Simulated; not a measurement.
**doublet [As2]−: levels of theory compared**

Aim: a comparison of 6 runs (UHF/STO-3G, UCAM-B3LYP/STO-3G, UPBE/STO-3G, USVWN5/STO-3G, UMP2/STO-3G, UCCSDT(Q)/STO-3G) of doublet [As2]−. 

Program for the calculation: unnamed code.

**Experimental background.**

The values describe the free arsenic dimer and come from reference works. For the ground state, X ¹Σg⁺, the compiled equilibrium bond length is 2.103 Å [1] and the compiled harmonic frequency ωe is 429.6 cm⁻¹ [1]. Both refer to the minimum of the potential curve, so a computed bond length and harmonic frequency can be set directly beside them.

The dissociation energy is given as 3.96 eV [1], 91 kcal/mol [3] and 91.6 kcal/mol [4], the last being an old compiled value. The three agree to within 1 kcal/mol, but reference works often draw on the same measurements, so this need not be independent confirmation. The energy is that of breaking the whole triple bond, and the separated atoms have to be computed in their spin-polarised quartet ground state.

The first ionisation potential is compiled as 9.69 eV [2]. It is a difference in total energy between cation and molecule, not an orbital energy.

The enthalpy of formation of the gas from the elements is listed as 53.30 kcal/mol at 0 K [5] and 53.1 kcal/mol at 298.15 K [5]. These are old values and later evaluations are lower, so neither is a sound benchmark. The comparison would also test the description of solid arsenic, the reference state, as much as that of the molecule.

Sources

[1] a printed reference work, on molecular orbitals and spectroscopic parameters of dimers
[2] a printed reference work, on ionic radii, ionisation potentials and electron affinities
[3] a printed reference work, on polar covalent bond energies of small molecules
[4] a printed reference work, on covalent bond energies and electronegativity of elements
[5] a printed reference work, on standard thermochemical data for arsenic and barium compounds

The runs below aren't set against these values.

## 1. The structure to begin with

[As2]−: 2 atoms, total charge -1, spin state doublet. As SMILES of the parent species, `[As]#[As]`. The coordinates come from a PBE0-D4/def2-TZVP relaxation. That shape belongs to the parent species and isn't relaxed for this state.

Bond lengths: As1–As2 2.089 Å.

## 2. The energy at UHF/STO-3G (run 1)

in.yaml

```yaml
crystal:
  periodic: [false, false, false]
  atoms:
    - {symbol: As, position_ang: [0.000000, -0.000000, 0.002480]}
    - {symbol: As, position_ang: [-0.000000, 0.000000, 2.091490]}
basis:
  gaussian:
    orbitals: STO-3G
total_charge: -1
magnetization:
  spin_polarized: true
  initial_magnetization: 1
hamiltonian:
  xc: hf
accuracy: high
```

Started as:

```sh
dft run in.yaml --threads 1 --pin off --max-ram 3480MiB --events-out events.jsonl --progress --plain --runs-dir runs
```

The log of the run:

```text
Warning: RAYON_NUM_THREADS=1 ignored (pool sized by the plan → 1); use --threads N
Functional definition: HF
  name "HF"
  exchange = exact_x
  correlation = 0
452 factors; integrals over basis functions are off by at most 9.7e-9 eV
mean field evaluation 1: about -120230.3799 eV, gradient 2.4e0 eV
mean field evaluation 2: about -120230.4166 eV, gradient 2.4e0 eV
mean field evaluation 4: about -120230.4604 eV, gradient 7.4e-2 eV
mean field evaluation 8: about -120230.4605 eV, gradient 5.8e-4 eV
mean field evaluation 16: about -120230.4605 eV, gradient 4.8e-7 eV
mean field evaluation 32: about -120230.7917 eV, gradient 8.6e-8 eV
mean field evaluation 64: about -120230.5982 eV, gradient 1.1e0 eV
mean field -120230.79168099 eV, -4418.4000989186 hartree, gradient 8.6e-8 eV, S^2 1.269487; 3 other end points of the search recorded, 0 dependent functions left out
reference -120230.79168099 eV, -4418.4000989186 hartree; 34, 33 occupied and 2, 3 virtual orbitals, 452 factors
Total energy: -120230.79168099 eV, -4418.4000989186 hartree
```

It took 1.1 s on 1 thread of Arm Neoverse V1, shared host; peak memory 0.097 GiB.

## 3. A single-point energy at UCAM-B3LYP/STO-3G (run 2)

run.yaml

```yaml
crystal:
  periodic: [false, false, false]
  atoms:
    - {symbol: As, position_ang: [0.000000, -0.000000, 0.002480]}
    - {symbol: As, position_ang: [-0.000000, 0.000000, 2.091490]}
basis:
  gaussian:
    orbitals: STO-3G
hamiltonian:
  xc: {name: CAM-B3LYP}
magnetization:
  spin_polarized: true
  initial_magnetization: 1
total_charge: -1
accuracy: high
```

Started as:

```sh
dft run run.yaml --threads 1 --pin off --max-ram 3480MiB --events-out events.jsonl --progress --plain --runs-dir runs
```

The log of the run:

```text
Warning: RAYON_NUM_THREADS=1 ignored (pool sized by the plan → 1); use --threads N
Functional definition: CAM-B3LYP
  name "CAM-B3LYP"
  parameter alpha = 0.19
  parameter beta = 0.46
  parameter omega = 0.33/bohr
  parameter ac = 0.81
  exchange = (1 - alpha - beta)*b88_x + beta*b88_x_sr(omega) + alpha*exact_x + beta*exact_x_lr(omega)
  correlation = (1 - ac)*vwn5_c + ac*lyp_c
452 factors; integrals over basis functions are off by at most 9.7e-9 eV
120 factors; integrals over basis functions are off by at most 8.4e-10 eV
mean field evaluation 1: about -120304.8787 eV, gradient 2.2e0 eV
mean field evaluation 2: about -120304.9305 eV, gradient 2.3e-1 eV
mean field evaluation 4: about -120304.9239 eV, gradient 5.0e-2 eV
mean field evaluation 8: about -120304.9240 eV, gradient 1.1e-4 eV
mean field evaluation 16: about -120304.7546 eV, gradient 1.1e0 eV
mean field -120304.92395682 eV, -4421.1244098067 hartree, gradient 1.6e-8 eV, S^2 0.750278; 1 other end points of the search recorded, 0 dependent functions left out
reference -120304.92396914 eV, -4421.1244102596 hartree; 34, 33 occupied and 2, 3 virtual orbitals, 452 factors
Total energy: -120304.92396914 eV, -4421.1244102596 hartree
```

Run time: 3.3 s. Hardware: 1 thread of Arm Neoverse V1, shared host; peak memory 0.16 GiB.

Runs 3 to 4 aren't shown in full; the table further down has their settings and results.

## 4. A single-point energy at UMP2/STO-3G (run 5)

input.yaml

```yaml
crystal:
  periodic: [false, false, false]
  atoms:
    - symbol: As
      position_ang: [0.000000, -0.000000, 0.002480]
    - symbol: As
      position_ang: [-0.000000, 0.000000, 2.091490]
basis:
  gaussian: {orbitals: STO-3G}
total_charge: -1
magnetization: {spin_polarized: true, initial_magnetization: 1}
correlation: {method: mp2, frozen_orbitals: {As: 9}}
accuracy: high
```

Started as:

```sh
dft run input.yaml --threads 1 --pin off --max-ram 3480MiB --events-out events.jsonl --progress --plain --runs-dir runs
```

The log of the run, cut to the lines that bear on the results:

```text
Warning: RAYON_NUM_THREADS=1 ignored (pool sized by the plan → 1); use --threads N
[... 2 set-up lines as earlier in the session ...]
[...]
452 factors; integrals over basis functions are off by at most 9.7e-9 eV
[...]
mean field -120230.79168099 eV, -4418.4000989186 hartree, gradient 8.6e-8 eV, S^2 1.269487; 6 other end points of the search recorded, 0 dependent functions left out
18 core orbitals not correlated: weight in the atoms' cores, before any rotation towards them, 1.000 or more for the frozen orbitals, at most 0.000 for the correlated occupied ones
reference -120230.79168099 eV, -4418.4000989186 hartree; 16, 15 occupied and 2, 3 virtual orbitals, 452 factors
second order -0.99969564 eV of doubles, -0.00000000 eV of singles
Total energy: -120231.79137662 eV, -4418.4368370556 hartree
```

Wall time 1.3 s (1 thread of Arm Neoverse V1, shared host); peak memory 0.1 GiB.

## 5. The energy at UCCSDT(Q)/STO-3G (run 6)

Edit in.yaml of step 2 so:

```diff
@@ -12,4 +12,7 @@
   initial_magnetization: 1
-hamiltonian:
-  xc: hf
+correlation:
+  method: ccsdt_q
+  frozen_orbitals: {As: 9}
 accuracy: high
+scf:
+  omitted_lower_state_checks: [cluster_reference, increment]
```

Started as:

```sh
dft run in.yaml --threads 1 --pin off --max-ram 3480MiB --events-out events.jsonl --progress --plain --runs-dir runs
```

The log of the run:

```text
Warning: RAYON_NUM_THREADS=1 ignored (pool sized by the plan → 1); use --threads N
[... 14 lines left out ...]
18 core orbitals not correlated: weight in the atoms' cores, before any rotation towards them, 1.000 or more for the frozen orbitals, at most 0.000 for the correlated occupied ones
[... 37 lines left out ...]
Total energy: -120232.71093987 eV, -4418.4706303818 hartree
Checks for a lower state left out: cluster_reference, increment
```

It took 9.9 s on 1 thread of Arm Neoverse V1, shared host; peak memory 0.42 GiB.

## 6. The series

| run | level | frozen core orbitals | energy (Eh) | ⟨S²⟩ | wall time |
| --- | --- | --- | --- | --- | --- |
| 1 | UHF/STO-3G | – | -4418.400099 | 1.269 | 1.1 s |
| 2 | UCAM-B3LYP/STO-3G | – | -4421.124410 | 0.750 | 3.3 s |
| 3 | UPBE/STO-3G | – | -4420.221756 | 0.750 | 4.2 s |
| 4 | USVWN5/STO-3G | – | -4414.045930 | 0.750 | 2.1 s |
| 5 | UMP2/STO-3G | 18 | -4418.436837 | 1.269 | 1.3 s |
| 6 | UCCSDT(Q)/STO-3G | 18 | -4418.470630 | 1.269 | 9.9 s |

## 7. What came out

| quantity | value |
| --- | --- |
| run 6: total energy | -4418.47063 Eh |
| run 6: correlation energy (18 core orbitals frozen) | -70.5 mEh |
| run 6: ⟨S²⟩ of the reference determinant | 1.269 |
| run 6: T1 diagnostic | 0.057 |

In words: Below the UHF energy at the same shape and in the same basis (STO-3G): UMP2 -36.7 mEh; UCCSDT(Q) -70.5 mEh. Totals of different functionals can't be ranked against each other. In run 6 the T1 diagnostic is large, so a single reference may not serve. In runs 1, 2, 3, 4, 5, 6 the basis is minimal, so the values are rough and little correlation energy is caught. Spin contamination of the reference: run 1 ⟨S²⟩ = 1.27, run 5 ⟨S²⟩ = 1.27, run 6 ⟨S²⟩ = 1.27. All runs together took 22 s, the longest 9.9 s.
